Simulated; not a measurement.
# K: the cost of one run

Computed with an electronic-structure code (DFT PBE+D3(BJ), scalar-relativistic, plane waves, PAW, unless a step's input says otherwise).

**1. Starting point**

Symmetry: Im-3m, No. 229, cubic system. Conventional cell: a = 3.325 Å, b = 3.325 Å, c = 3.325 Å, α = 90.00°, β = 90.00°, γ = 90.00°. Around Li (site symmetry m-3m) lie 8 Li at 2.88 Å.

As a file:

```xyz
1
Lattice="-1.6625 1.6625 1.6625 1.6625 -1.6625 1.6625 1.6625 1.6625 -1.6625" Properties=species:S:1:pos:R:3 pbc="T T T"
Li    0.0000    0.0000    0.0000
```

It is the result of an earlier relaxation at this level (volume 18.38 Å³/atom; gap on the mesh: none (metal)).

(A quick probe on a coarse mesh, which set the mesh and smearing, is not shown.)

**3. Full relaxation (K, the other end member)**

Contents of input.yaml:

```yaml
crystal:
  lattice:
    - [-2.2875106427, 2.2875106427, 2.2875106427]
    - [2.2875106427, -2.2875106427, 2.2875106427]
    - [2.2875106427, 2.2875106427, -2.2875106427]
  atoms:
    - { symbol: K, position: [0.0, 0.0, 0.0] }
basis:
  ecutwfc: 420
kpoints:
  mp_grid: { grid: [14, 14, 14] }
hamiltonian:
  xc: pbe
  dispersion: d3bj
scf:
  occupations: { method: gaussian, width: 0.1 }
output:
  forces: true
  stress: true
  eigenvalues: true
relax:
  adjacent_minimum: "off"
  f_tol: 0.01
  max_steps: 60
  cell: { stress_tol: 0.1 }
```

Command:

```bash
> dft run input.yaml --threads 1 --pin off --max-ram 2560MiB --backend cpu --events-out ev --progress --plain --runs-dir out
```

**Question.** How long does this run take on 1 thread of Intel Xeon 6975P-C (Granite Rapids), shared host, and how much memory does it need?

About 8.1 s, with a peak of 0.42 GiB.
